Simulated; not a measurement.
# YbS (Fm-3m): from the first guess to the electronic structure

Aim: bring YbS (Fm-3m) to zero pressure, then compute its bands, density of states and charges.

Method: DFT PBE+U (U_eff = 6 eV on Yb 4f), scalar-relativistic, plane waves, PAW.

## 1. Starting point

Symmetry: Fm-3m, No. 225, cubic system. The conventional cell has a = 5.677 Å, b = 5.677 Å, c = 5.677 Å, α = 90.00°, β = 90.00°, γ = 90.00°. Around Yb (site symmetry m-3m) lie 6 S at 2.84 Å. Around S (site symmetry m-3m) lie 6 Yb at 2.84 Å.

Coordinates:

```
CELL_PARAMETERS angstrom
0.00000 2.83850 2.83850
2.83850 0.00000 2.83850
2.83850 2.83850 0.00000
ATOMIC_POSITIONS crystal
Yb 0.50000 0.50000 0.50000
S 0.00000 0.00000 0.00000
```

## 2. The first run

The input, input.yaml:

```yaml
crystal:
  lattice:
    - [0.0, 2.8385, 2.8385]
    - [2.8385, 0.0, 2.8385]
    - [2.8385, 2.8385, 0.0]
  atoms:
    - { symbol: Yb, position: [0.5, 0.5, 0.5] }
    - { symbol: S, position: [0.0, 0.0, 0.0] }
basis:
  ecutwfc: 420
  ecutrho_ratio: 4
kpoints:
  mp_grid: { grid: [10, 10, 10] }
hamiltonian:
  xc: pbe
  hubbard: { sites: [{ species: Yb, l: f, u_eff: 6.0 }] }
scf:
  occupations: { method: gaussian, width: 0.05 }
output:
  forces: true
  stress: true
  eigenvalues: true
  populations: true
  hubbard: { sites: [{ species: Yb, l: f }] }
```

Started as:

```bash
> dft run input.yaml --threads 2 --pin off --max-ram 5120MiB --backend cpu --events-out ev --progress --plain --runs-dir out
```

The runs that follow: A step to a new volume; A step to a new volume; Bands and density of states at the final cell.

What does the calculation give? Wanted: space group; conventional cell; volume; pressure; gap; Bader charges.

The runs gave:

| quantity | value |
| --- | --- |
| space group | Fm-3m (No. 225) |
| conventional cell | a = 5.711 Å, b = 5.711 Å, c = 5.711 Å, α = 90.00°, β = 90.00°, γ = 90.00° |
| volume | 23.279 Å³/atom |
| pressure | 0.00 GPa |
| gap | 1.04 eV on the path, indirect |
| Bader charges | Yb +1.43; S -1.43 e |

**Reading.** Over the 3 runs shown the cell moved from 22.87 to 23.28 Å³/atom, a change of +1.8 %, where the pressure is zero within 0.01 GPa. The gap on the path is indirect, 1.04 eV, with the valence top at Γ and the conduction bottom at X; the top 0.5 eV of the valence band is led by Yb 4f (82 % of the projected weight), the lowest 1.5 eV of the conduction band by Yb 5d (89 % of the projected weight). By Bader's charges (1.4 e at most) the bonding is polar. Yb gives up the most charge, +1.43 e by Bader's partition. A measured lattice constant a of YbS is 5.692 Å (a printed reference work, data compilation, original work of 1971); the calculated 5.711 Å misses it by +0.3 %. The calculation is for 0 K without zero-point motion. Spin–orbit coupling is left out, though the cell holds Yb; it splits the 4f levels.

**Sources of the measured values.**

A printed reference work, data compilation, original work of 1971 reports, for a bulk crystal of YbS: lattice constant a 5.692 Å.

Timing: 4 timed runs behind this (PBE+U single point; inputs of 2 atoms) took 2.9 to 13 s of wall time each, on 2 threads of Intel Xeon Platinum 8259CL (Skylake/Cascade Lake). The hosts were shared, so the times are rough. The program was a development build.
